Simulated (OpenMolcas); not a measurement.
# A workflow on triplet NClO

Wanted: a single-point energy (UHF/STO-3G), then a single-point energy (CASSCF(4,4)/STO-3G), then a single-point energy (CASPT2(4,4)/STO-3G), then a single-point energy (SC-NEVPT2(4,4)/STO-3G), then a single-point energy (MRCI(4,4)/STO-3G) of triplet NClO. 

The results are computed with OpenMolcas 26.06.

3 further runs of the same task are left out: 1 for a known fault of the program, 2 set aside as unsound or not needed.

**Experimental background.**

Nitrosyl chloride is a bent triatomic molecule in which nitrogen is the central atom, bonded to oxygen and to chlorine. The properties below refer to the gas and are compiled values from reference works.

The Cl–N–O angle is 113.3° in the r0 structure, which is an effective geometry for the ground vibrational level [6]. The rotational constants of that level are A0 = 2.849 cm⁻¹, B0 = 0.191 cm⁻¹ and C0 = 0.179 cm⁻¹ [6]. Since B0 and C0 differ by only 0.012 cm⁻¹ while A0 is some fifteen times larger, the molecule is a near-prolate asymmetric top. Its total dipole moment is 1.9 D [5], and its first ionisation energy is 10.87 ± 0.01 eV [4].

The enthalpy of formation of the gas from the elements is 51.71 kJ/mol at 298.15 K [1]; a second work lists the standard value as 51.7 kJ/mol [3]. For the ideal gas at 0 K it is 12.83 ± 0.2 kcal/mol [2], or about 54 kJ/mol. The difference of about 2 kJ/mol between the two temperatures is in line with the heat contents involved, as the elements together take up slightly more heat on warming than the compound does. Zero-point motion makes the 0 K enthalpy higher, by roughly 0.7 kcal/mol, than the static energy difference between the molecule and its elements.

Sources

[1] a printed reference work, on standard thermodynamic data of inorganic substances
[2] a printed reference work, on enthalpies of formation of small gas molecules
[3] a printed reference work, on standard thermodynamic properties of inorganic substances
[4] a printed reference work, on gas-phase ionization energies and ion thermochemistry of chlorine compounds
[5] a printed reference work, on dielectric and surface properties of inorganic substances
[6] a printed reference work, on rotational constants and geometry of small molecules

This is context; the session makes no direct comparison.

### Step 1. The molecule

NClO: 3 atoms, total charge 0, spin state triplet. As SMILES of the parent species, `O=NCl`. The coordinates come from a GFN2-xTB relaxation. That shape belongs to the parent species and isn't relaxed for this state.

Bond lengths: O1–N2 1.163 Å, N2–Cl3 1.793 Å. Angles: O1–N2–Cl3 115.6°.

### Step 2. A single-point energy at UHF/STO-3G (run 1)

The input, step1.inp:

```
>>> EXPORT MOLCAS_PRINT=2
&gateway
baslib = $CurrDir
coord
3
bohr
O      1.88112787    -0.61612631     0.96876810
N      0.01107380    -1.04197609    -0.10595694
Cl    -1.89220167     1.65812129    -0.86281115
basis = STO-3G
group = NoSym
&seward
&scf
uhf
spin = 3
scramble = 0.25
prorbitals = 1 1
```

The basis set STO-3G is read from a file made from the Basis Set Exchange's data (not shown).

Run with:

```bash
$ export MOLCAS_MEM=1860
$ pymolcas step1.inp > step1.log
```

Output (excerpt; [...] marks lines left out):

```text
--- Start Module: gateway ---
[...]
--- Stop Module: gateway /rc=_RC_ALL_IS_WELL_ ---
--- Start Module: seward ---
[...]
      Basis functions           19
--- Stop Module: seward /rc=_RC_ALL_IS_WELL_ ---
--- Start Module: scf ---
[...]
       Convergence after  23 Iterations
[...]
::    Total SCF energy                               -582.0403103666
[...]
      Total spin, S                                     1.0235725562
[...]
      Total electronic charge=   32.000000
      Total            charge=   -0.000000
[...]
      Dipole Moment (debye):
      Origin of the operator (angstrom)=   -0.2926    0.2732   -0.1316
                   X=  6.5305E-01               Y= -5.0684E-02               Z=  3.5387E-01           Total=  7.4449E-01
      Quadrupole Moment (debye*angstrom):
[...]
--- Stop Module: scf /rc=_RC_ALL_IS_WELL_ ---
[...]
```

Run time: 1.2 s. Hardware: 1 thread of Intel Xeon 6975P-C (Granite Rapids), shared host; peak memory 0.37 GiB.

### Step 3. The energy at CASSCF(4,4)/STO-3G (run 2)

The input, step2.input:

```
&GATEWAY
BasLib=$CurrDir
Coord
3
bohr
O      1.88112787    -0.61612631     0.96876810
N      0.01107380    -1.04197609    -0.10595694
Cl    -1.89220167     1.65812129    -0.86281115
Basis=STO-3G
Group=NoSym
&SEWARD
&RASSCF
FileOrb=$CurrDir/step1.UnaOrb
Spin=3
Nactel=4 0 0
Inactive=14
Ras2=4
OrbListing=Nothing
```

The basis set STO-3G is read from a file made from the Basis Set Exchange's data (not shown).

Run with:

```bash
$ export MOLCAS_MEM=1860
$ pymolcas step2.input > step2.log
```

Output (excerpt; [...] marks lines left out):

```text
--- Start Module: gateway ---
[...]
      Basis functions           19
[...]
      Number of active orbitals                  4
[...]
      Spin quantum number                      1.0
[...]
      Active orbitals                            4
[...]
      Number of CSFs                            15
[...]
      Number of root(s) required                 1
[...]
      Convergence after 16 iterations
[...]
      printout of CI-coefficients larger than  0.05 for root  1
      energy=    -582.065313
      conf/sym  1111     Coeff  Weight
             1  2uu0  -0.97376 0.94821
             6  uduu  -0.16128 0.02601
             9  uudu  -0.06622 0.00438
            10  uuud   0.07544 0.00569
            15  0uu2   0.12372 0.01531
      Natural orbitals and occupation numbers for root  1
      sym 1:   1.932905   0.999621   1.000000   0.067475
      ************************************************************************************************************************
      *                                                    Final results                                                     *
[...]
::    RASSCF root number  1 Total energy:   -582.06531307
[...]
      Total electronic charge=   32.000000
      Total            charge=   -0.000000
[...]
```

Run time: 1.3 s. Hardware: 1 thread of Intel Xeon 6975P-C (Granite Rapids), shared host; peak memory 0.37 GiB.

### Step 4. The energy at CASPT2(4,4)/STO-3G (run 3)

The input, step3.input:

```
* ClNO CASPT2

&GATEWAY
  BasLib = $CurrDir
  Coord
  3
  bohr
  O      1.88112787    -0.61612631     0.96876810
  N      0.01107380    -1.04197609    -0.10595694
  Cl    -1.89220167     1.65812129    -0.86281115
  Basis = STO-3G
  Group = NoSym

&SEWARD

&RASSCF
  FileOrb = $CurrDir/step2.RasOrb
  Spin = 3
  Nactel = 4 0 0
  Inactive = 14
  Ras2 = 4
  OrbListing = Nothing

&CASPT2
  Imaginary = 0.1
  Frozen = 7
```

The basis set STO-3G is read from a file made from the Basis Set Exchange's data (not shown).

Run with:

```bash
$ export MOLCAS_MEM=1860
$ pymolcas step3.input > step3.log
```

Output:

```text
--- Start Module: gateway ---

                                              &GATEWAY

                       available to each process: 1.9 GB of memory, 1 thread

 Basis Set     1 Label: O.STO-3G
 Basis set is read from library:.
 basistype.tbl is not found

 Basis Set     2 Label: N.STO-3G
 Basis set is read from library:.
 basistype.tbl is not found

 Basis Set     3 Label: CL.STO-3G
 Basis set is read from library:.
 basistype.tbl is not found

++    Symmetry information:
      ---------------------

                    Character Table for C1

                             E
                    a        1  x, y, xy, Rz, z, xz, Ry, yz, Rx, I
--

++    Basis set information:
      ----------------------

      Basis set label: O.STO-3G.........

      Electronic valence basis set:
      ------------------
      Associated Effective Charge   8.000000 au
      Associated Actual Charge      8.000000 au
      Nuclear Model: Point charge

      Shell  nPrim  nBasis  Cartesian Spherical Contaminant
         s       6       2        X
         p       3       1        X

      Basis set label: N.STO-3G.........

      Electronic valence basis set:
      ------------------
      Associated Effective Charge   7.000000 au
      Associated Actual Charge      7.000000 au
      Nuclear Model: Point charge

      Shell  nPrim  nBasis  Cartesian Spherical Contaminant
         s       6       2        X
         p       3       1        X

      Basis set label: CL.STO-3G.........

      Electronic valence basis set:
      ------------------
      Associated Effective Charge  17.000000 au
      Associated Actual Charge     17.000000 au
      Nuclear Model: Point charge

      Shell  nPrim  nBasis  Cartesian Spherical Contaminant
         s       9       3        X
         p       6       2        X
--

++    Molecular structure info:
      -------------------------

                    ************************************************
                    **** Cartesian Coordinates / bohr, angstrom ****
                    ************************************************

     Center  Label                x              y              z                     x              y              z
        1      O1               1.881128      -0.616126       0.968768              0.995450      -0.326040       0.512650
        2      N2               0.011074      -1.041976      -0.105957              0.005860      -0.551390      -0.056070
        3      CL3             -1.892202       1.658121      -0.862811             -1.001310       0.877440      -0.456580

                    ***************************************
                    *    InterNuclear Distances / bohr    *
                    ***************************************

               1 O1            2 N2            3 CL3
    1 O1       0.000000
    2 N2       2.198519        0.000000
    3 CL3      4.771258        3.389072        0.000000

                    *******************************************
                    *    InterNuclear Distances / angstrom    *
                    *******************************************

               1 O1            2 N2            3 CL3
    1 O1       0.000000
    2 N2       1.163406        0.000000
    3 CL3      2.524841        1.793420        0.000000
--

            Nuclear Potential Energy             89.08856409 au

--- Stop Module: gateway /rc=_RC_ALL_IS_WELL_ ---

--- Start Module: seward ---

                                              &SEWARD

                       available to each process: 1.9 GB of memory, 1 thread

               SEWARD will generate:
                  Multipole Moment integrals up to order  2
                  Kinetic Energy integrals
                  Nuclear Attraction integrals (point charge)
                  One-Electron Hamiltonian integrals
                  Velocity integrals
                  Orbital angular momentum around ( -0.5530   0.5162  -0.2487 )
                  Velocity quadrupole around ( -0.5530   0.5162  -0.2487 )
                  Two-Electron Repulsion integrals

                   Integrals are discarded if absolute value <: 1.00E-14
                   Integral cutoff threshold is set to       <: 1.00E-16

            Nuclear Potential Energy             89.08856409 au

      Basis set specifications :
      Symmetry species         a
      Basis functions           19

--- Stop Module: seward /rc=_RC_ALL_IS_WELL_ ---

--- Start Module: rasscf ---

                                              &RASSCF

                       available to each process: 1.9 GB of memory, 1 thread

      Header of the ONEINT file:
      --------------------------

      OrdInt status: non-squared

      Cartesian coordinates in angstrom:
      -----------------------------------------------------
      No.  Label        X            Y            Z
      -----------------------------------------------------
       1   O1         0.99545000  -0.32604000   0.51265000
       2   N2         0.00586000  -0.55139000  -0.05607000
       3   CL3       -1.00131000   0.87744000  -0.45658000
      -----------------------------------------------------
      Nuclear repulsion energy =   89.08856409

++    Wave function specifications:
      -----------------------------

      Number of closed shell electrons          28
      Number of electrons in active shells       4
      Max number of holes in RAS1 space          0
      Max nr of electrons in RAS3 space          0
      Number of inactive orbitals               14
      Number of active orbitals                  4
      Number of secondary orbitals               1
      Spin quantum number                      1.0
      State symmetry                             1
--

++    Orbital specifications:
      -----------------------

      Symmetry species                           1
                                                 a
      Frozen orbitals                            0
      Inactive orbitals                         14
      Active orbitals                            4
      RAS1 orbitals                              0
      RAS2 orbitals                              4
      RAS3 orbitals                              0
      Secondary orbitals                         1
      Deleted orbitals                           0
      Number of basis functions                 19
--

++    CI expansion specifications:
      ----------------------------

      Number of CSFs                            15
      Number of determinants                    16
      Number of root(s) required                 1
      Root chosen for geometry opt.              1
      CI root used                               1

      highest root included in the CI            1
      max. size of the explicit Hamiltonian     15
--

++    Optimization specifications:
      ----------------------------

      RASSCF algorithm: Conventional
      Maximum number of macro iterations       200
      Maximum number of SX iterations          100
      Threshold for RASSCF energy            1.000E-08
      Threshold for max MO rotation          1.000E-01
      Threshold for max BLB element          1.000E-04
      Level shift parameter                  5.000E-01
      Make Quasi-Newton update
--

      The MO-coefficients are taken from the file:
      step2.RasOrb
      Title: RASSCF average (pseudo-natural) orbitals

      Total molecular charge    0.00

      ************************************************************************************************************************
      *                                            Wave function control section                                             *
      ************************************************************************************************************************

                                         RASSCF iterations: Energy and convergence statistics
                                         ----------------------------------------------------

          iter iter root      energy       change     param      element    value   shift minimum  type update hh:mm:ss
 Nr of preliminary CI iterations:   1
        1   1    3    1  -582.06531307    0.00E+00  -7.79E-06   12  18 1 -3.79E-06   0.23   0.00    SX    NO    0:00:00
        2   1    3    1  -582.06531307   -8.06E-11   4.94E-06   11  17 1 -2.65E-06   0.23   0.00    SX    NO    0:00:00
        3   1    2    1  -582.06531307   -3.40E-11   3.58E-06   11  17 1 -2.05E-06   0.23   0.00    SX    NO    0:00:00
        4   1    2    1  -582.06531307   -1.89E-11   2.79E-06   11  17 1 -1.50E-06   0.23   0.00    SX    NO    0:00:00
      Convergence after  4 iterations
        5   1    2    1  -582.06531307   -1.03E-11   2.79E-06   11  17 1 -1.11E-06   0.23   0.00    SX    NO    0:00:00

      ************************************************************************************************************************
                                                      Wave function printout:
                       occupation of active orbitals, and spin coupling of open shells (u,d: Spin up or down)
      ************************************************************************************************************************

      Note: transformation to natural orbitals
      has been made, which may change the order of the CSFs.

      printout of CI-coefficients larger than  0.05 for root  1
      energy=    -582.065313
      conf/sym  1111     Coeff  Weight
             1  2uu0  -0.97376 0.94820
             6  uduu  -0.16129 0.02601
             9  uudu  -0.06622 0.00438
            10  uuud   0.07544 0.00569
            15  0uu2   0.12372 0.01531

      Natural orbitals and occupation numbers for root  1
      sym 1:   1.932904   0.999621   1.000000   0.067475

      ************************************************************************************************************************
      *                                                    Final results                                                     *
      ************************************************************************************************************************

++    Final optimization conditions:
      ------------------------------

      Average CI energy                            -582.06531307
      RASSCF energy for state  1                   -582.06531307
      Super-CI energy                                -0.00000000
      RASSCF energy change                           -0.00000000
      Max change in MO coefficients              -2.611E-06
      Max non-diagonal density matrix element     2.794E-06
      Maximum BLB matrix element                 -1.114E-06
      (orbital pair  11,  17 in symmetry   1)
      Norm of electronic gradient            1.523E-06
--

      Final state energy(ies):
      ------------------------

::    RASSCF root number  1 Total energy:   -582.06531307
      Von Neumann Entropy (Root   1) =  1.21262

      Mulliken population analysis for root number:  1
      -----------------------------------------------

++    Molecular charges:
      ------------------

      Mulliken charges per centre
      ---------------------------

                O1      N2      CL3
      Total    7.9880  6.9979 17.0141

      N-E      0.0120  0.0021 -0.0141

      Total electronic charge=   32.000000

      Total            charge=   -0.000000
--

      Expectation values of various properties for root number:  1
      -----------------------------------------------------------

++    Molecular properties:
      ---------------------

      Charge (e):
                      =   -0.0000
      Dipole Moment (debye):
      Origin of the operator (angstrom)=   -0.2926    0.2732   -0.1316
                   X=  6.2338E-01               Y=  2.7301E-02               Z=  3.4593E-01           Total=  7.1345E-01
      Quadrupole Moment (debye*angstrom):
      Origin of the operator (angstrom)=   -0.2926    0.2732   -0.1316
                  XX= -2.1415E+01              XY= -4.4818E-01              XZ= -3.5853E-01              YY= -2.0911E+01
                  YZ= -2.5308E-01              ZZ= -2.1076E+01
      In traceless form (debye*angstrom)
                  XX= -4.2165E-01              XY= -6.7228E-01              XZ= -5.3779E-01              YY=  3.3398E-01
                  YZ= -3.7962E-01              ZZ=  8.7663E-02
--

      Mulliken spin population analysis for root number:  1
      ---------------------------------------------------

++    Molecular charges:
      ------------------

      Mulliken spin population per centre
      ---------------------------

                O1      N2      CL3
      Total    0.8966  0.6855  0.4179

      Total electronic spin=    2.000000
--

      Average orbitals are written to the RASORB file
      Natural orbitals for root   1 are written to the RASORB.1 file
      Spin density orbitals for root   1 are written to the SPDORB.1 file

--- Stop Module: rasscf /rc=_RC_ALL_IS_WELL_ ---

--- Start Module: caspt2 ---

                                              &CASPT2

                       available to each process: 1.9 GB of memory, 1 thread

 ###############################################################################
 ###    WARNING: User changed nr of frozen orbitals.                         ###
 ###############################################################################

++    Wave function specifications:
      -----------------------------

      Number of closed shell electrons          14
      Number of electrons in active shells       4
      Max number of holes in RAS1 space          0
      Max number of electrons in RAS3 space      0
      Number of inactive orbitals                7
      Number of active orbitals                  4
      Number of secondary orbitals               1
      Spin quantum number                      1.0
      State symmetry                             1
      Number of CSFs                            15
      Number of CASSCF root(s) available         1
      CASPT2 state passed to geometry opt.       1
      A file JOBMIX will be created
      This is a CASSCF or RASSCF reference function
--

++    Orbital specifications:
      -----------------------

      Symmetry species                           1
                                                 a
      Frozen orbitals                            7
      Inactive orbitals                          7
      Active orbitals                            4
      Secondary orbitals                         1
      Deleted orbitals                           0
      Number of basis functions                 19
--

++    CASPT2 specifications:
      ----------------------

      Type of calculation                        SS-CASPT2
      Fock operator                              state-specific
      IPEA shift                                 0.25
      Real shift                                 0.00
      Imaginary shift                            0.10
      The input orbitals will be transformed to quasi-canonical
--

--------------------------------------------------------------------------------
 Estimated memory requirements:
  POLY3 :                   250665
  RHS:                      253264
  SIGMA :                   251792
  PRPCTL:                        0
 Available workspace:    232490435

++ CASPT2 computation for group   1

********************************************************************************
 Multi-State initialization phase begins for group   1
--------------------------------------------------------------------------------
********************************************************************************
 Compute H0 matrices for state    1
--------------------------------------------------------------------------------
--------------------------------------------------------------------------------
 H0 matrices have been computed.

********************************************************************************
  CASPT2 EQUATION SOLUTION
--------------------------------------------------------------------------------
 Invalid disk address                    -8
 I/O error in DaFile_checkarg
 Unit =                    45

--- Stop Module: caspt2 /rc=-6 ---

.########################.
.# Non-zero return code #.
.########################.

    Timing: Wall=1.05 User=0.69 System=0.26
```

Wall time 1.2 s (1 thread of Intel Xeon 6975P-C (Granite Rapids), shared host); peak memory 0.37 GiB.

The program stopped with an error.

(Continued in part 2 of 2.)
